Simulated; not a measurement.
**RuO4 (ruthenium tetroxide): BLYP/def2-SVP (core potential)**

What is the vertical ionisation energy of RuO4 (ruthenium tetroxide) at BLYP/def2-SVP (core potential)? 

The calculation is run with an electronic-structure code.

4 further runs of the same task are left out: 3 that didn't finish, 1 set aside as unsound or not needed. Runs told in other sessions of the task aren't counted.

**Experimental background.**

The values below are for the free molecule and come from reference works.

Gas electron diffraction gives a Ru–O bond length of 1.706 Å in the tetrahedral molecule [3]. With all four bonds equivalent, this one length fixes the structure, and it can test a computed geometry to about a hundredth of an ångström.

The formation enthalpy of the gas from the elements at 298 K is −184.1 kJ/mol [1]. The matching calculation is for solid ruthenium and two O₂ molecules forming RuO₄, so any error in the computed energy of O₂ counts twice.

Photoelectron spectroscopy of the vapour places the first three bands at 12.15, 12.92 and 13.93 eV in one compilation [4], and at 12.1, 12.9 and 13.8 eV in another, which assigns all three to oxygen 2p π orbitals [2]; the assignment of the second and third is disputed. The first two agree within rounding; the third differs by about 0.1 eV. A further band, labelled 2t₂, lies at 16.10 eV [4]. The order and spacing of the bands can be compared with computed ionisation energies, but differences of 0.1 eV carry little weight.

In the electronic spectrum of the gas, two charge-transfer bands, assigned to excitation from oxygen 2p π orbitals into the empty e π* level, have maxima at 3.16 and 4.15 eV [2]. Their counterparts are computed excitation energies of dipole-allowed singlet states. The difference between ionisation energy and electron affinity is much larger, because it omits the attraction between the excited electron and the hole.

Sources

[1] a printed reference work, on thermochemical data of elements and inorganic compounds
[2] a printed reference work, on electronic spectra of transition-metal halide and oxide molecules
[3] a printed reference work, on gas-phase molecular structures of inorganic molecules
[4] a printed reference work, on photoelectron spectra of gaseous metal halides and oxides

The runs below aren't set against these values.

**1. The structure to begin with**

RuO4: 5 atoms, total charge 0, spin state singlet. As SMILES, `[O]=[Ru](=[O])(=[O])=[O]`. The shape is that of a PBE0-D4/def2-TZVP optimisation.

Bond lengths: O1–Ru2 1.663 Å, Ru2–O3 1.663 Å, Ru2–O4 1.663 Å, Ru2–O5 1.663 Å. Angles: O1–Ru2–O3 109.5°, O1–Ru2–O4 109.5°, O1–Ru2–O5 109.5°, O3–Ru2–O4 109.5°, O3–Ru2–O5 109.5°, O4–Ru2–O5 109.5°.

**2. The energy at BLYP/def2-SVP (core potential)**

in.yaml

```yaml
crystal:
  periodic: [false, false, false]
  atoms:
    - {symbol: O, position_ang: [-0.839900, -0.286700, 1.406400]}
    - {symbol: Ru, position_ang: [0.000000, 0.000000, 0.000000]}
    - {symbol: O, position_ang: [1.399200, -0.898800, -0.003100]}
    - {symbol: O, position_ang: [-0.938400, -0.430700, -1.303700]}
    - {symbol: O, position_ang: [0.379100, 1.616200, -0.099600]}
basis:
  gaussian: {orbitals: def2-SVP}
magnetization: {spin_polarized: false, initial_magnetization: 0}
hamiltonian: {xc: {name: BLYP}}
accuracy: high
output: {orbitals: {seedname: orbitals}}
```

Launch:

```
dft run in.yaml --threads 1 --pin off --max-ram 3480MiB --events-out events.jsonl --progress --plain --runs-dir runs
```

What it wrote:

```text
Warning: RAYON_NUM_THREADS=1 ignored (pool sized by the plan → 1); use --threads N
Functional definition: BLYP
  name "BLYP"
  parameter beta = 0.0042
  parameter a = 0.04918
  parameter b = 0.132
  parameter c = 0.2533
  parameter d = 0.349
  exchange = b88_x(beta = beta)
  correlation = lyp_c(a = a, b = b, c = c, d = d)
1901 factors; integrals over basis functions are off by at most 2.8e-9 eV
mean field evaluation 1: about -10728.5644 eV, gradient 1.4e2 eV
mean field evaluation 2: about -10486.2094 eV, gradient 3.2e2 eV
mean field evaluation 4: about -10640.5000 eV, gradient 2.2e2 eV
mean field evaluation 8: about -10761.7207 eV, gradient 1.7e1 eV
mean field evaluation 16: about -10762.2229 eV, gradient 8.9e-2 eV
mean field -10762.22288882 eV, -395.5043962675 hartree, gradient 6.0e-8 eV, S^2 0.000000; 0 other end points of the search recorded, 0 dependent functions left out
reference -10762.22294100 eV, -395.5043981851 hartree; 24, 24 occupied and 63, 63 virtual orbitals, 1901 factors
Total energy: -10762.22294100 eV, -395.5043981851 hartree
```

It took 7.2 s on 1 thread of Arm Neoverse V2, shared host; peak memory 0.23 GiB.

**3. The doublet cation, same level**

input.yaml

```yaml
crystal:
  periodic: [false, false, false]
  atoms:
    - {symbol: O, position_ang: [-0.839900, -0.286700, 1.406400]}
    - {symbol: Ru, position_ang: [0.000000, 0.000000, 0.000000]}
    - {symbol: O, position_ang: [1.399200, -0.898800, -0.003100]}
    - {symbol: O, position_ang: [-0.938400, -0.430700, -1.303700]}
    - {symbol: O, position_ang: [0.379100, 1.616200, -0.099600]}
basis:
  gaussian: {orbitals: def2-SVP}
total_charge: 1
magnetization: {spin_polarized: true, initial_magnetization: 1}
hamiltonian: {xc: {name: BLYP}}
accuracy: high
output: {orbitals: {seedname: orbitals}}
```

Launch:

```
dft run input.yaml --threads 1 --pin off --max-ram 3480MiB --events-out events.jsonl --progress --plain --runs-dir runs
```

What it wrote, cut to the lines that bear on the results:

```text
Warning: RAYON_NUM_THREADS=1 ignored (pool sized by the plan → 1); use --threads N
Functional definition: BLYP
  name "BLYP"
[...]
1900 factors; integrals over basis functions are off by at most 2.8e-9 eV
[...]
mean field -10750.02486448 eV, -395.0561271412 hartree, gradient 2.0e-8 eV, S^2 0.760736; 20 other end points of the search recorded, 0 dependent functions left out
reference -10750.02492080 eV, -395.0561292108 hartree; 24, 23 occupied and 63, 64 virtual orbitals, 1900 factors
Total energy: -10750.02492080 eV, -395.0561292108 hartree
```

It took 4.7 min on 1 thread of Arm Neoverse V2, shared host; peak memory 0.34 GiB.

**4. Summary of results**

At BLYP/def2-SVP (core potential):

| quantity | value |
| --- | --- |
| singlet RuO4: total energy | -395.50440 Eh |
| singlet RuO4: HOMO energy | -8.64 eV |
| singlet RuO4: LUMO energy | -5.23 eV |
| singlet RuO4: HOMO–LUMO gap | 3.41 eV |
| doublet cation: total energy | -395.05613 Eh |
| doublet cation: HOMO energy (highest over α and β) | -15.90 eV |
| doublet cation: LUMO energy (lowest over α and β) | -15.76 eV |
| doublet cation: ⟨S²⟩ | 0.761 |
| vertical ionisation energy (to the doublet cation) | 12.198 eV |

The vertical ionisation energy comes to 12.20 eV (281 kcal/mol). The negative HOMO energy of the first species, 8.64 eV, lies 3.56 eV below that difference.
